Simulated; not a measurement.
# MnSe: the cost of one run

Program: an electronic-structure code. Level of theory: DFT PBE, scalar-relativistic, plane waves, PAW. These are calculated values, not measurements.

The COD entry's cell or inner coordinates are ideal or old and differ from later refinements, so a difference from it is no clean test against experiment.

2 further runs of the same task are left out: 2 set aside as unsound or not needed.

### Step 1. The system as given

Symmetry: Fm-3m, No. 225, cubic system. The conventional cell has a = 5.448 Å, b = 5.448 Å, c = 5.448 Å, α = 90.00°, β = 90.00°, γ = 90.00°. Mn (site symmetry m-3m) has 6 Se at 2.72 Å as nearest neighbours. Around Se (site symmetry m-3m) lie 6 Mn at 2.72 Å.

As a file:

```cif
data_structure
_symmetry_space_group_name_H-M 'P 1'
_symmetry_Int_Tables_number 1
_cell_length_a 3.8523
_cell_length_b 3.8523
_cell_length_c 3.8523
_cell_angle_alpha 60.000
_cell_angle_beta 60.000
_cell_angle_gamma 60.000
_cell_volume 40.43
loop_
_atom_site_label
_atom_site_type_symbol
_atom_site_fract_x
_atom_site_fract_y
_atom_site_fract_z
_atom_site_occupancy
Mn1 Mn 0.00000 0.00000 0.00000 1
Se1 Se 0.50000 0.50000 0.50000 1
```

Source of the structure: the Crystallography Open Database.

### Step 6. Plan of the scan

The energy is mapped over two homogeneous strains (x along [1 0 0], y along [0 1 0], z along [0 0 1] of the conventional cell).

First coordinate, normal strain along x: 5 values from −15.0 %. Second coordinate, normal strain along y: 5 values from −15.0 %.

Nothing else is relaxed (symmetry fixes all fractional coordinates). Energies count from the relaxed crystal. Points are written as (first, second).

(The set-up runs are not shown.)

### Step 7. Grid point (0.0 %, 15.0 %)

input.yaml

```yaml
crystal:
  lattice:
    - [0.0, 3.0947232451, 2.6910636914]
    - [2.6910636914, 0.0, 2.6910636914]
    - [2.6910636914, 3.0947232451, 0.0]
  atoms:
    - { symbol: Mn, position: [0.0, 0.0, 0.0], spin: 4.6 }
    - { symbol: Se, position: [0.5, 0.5, 0.5], spin: 0.11 }
basis:
  ecutwfc: 520.0
kpoints:
  mp_grid: { grid: [14, 14, 14] }
hamiltonian:
  xc: pbe
scf:
  occupations: { method: gaussian, width: 0.15 }
output:
  forces: true
  stress: true
  eigenvalues: true
  populations: true
magnetization:
  spin_polarized: true
```

The run is started by

```bash
$ dft run input.yaml --threads 1 --pin off --max-ram 2048MiB --backend cpu --events-out ev --progress --plain --runs-dir out
```

What time and memory should one allow on 1 thread of Arm Neoverse V2, shared host?

About 48 s, with a peak of 0.7 GiB.
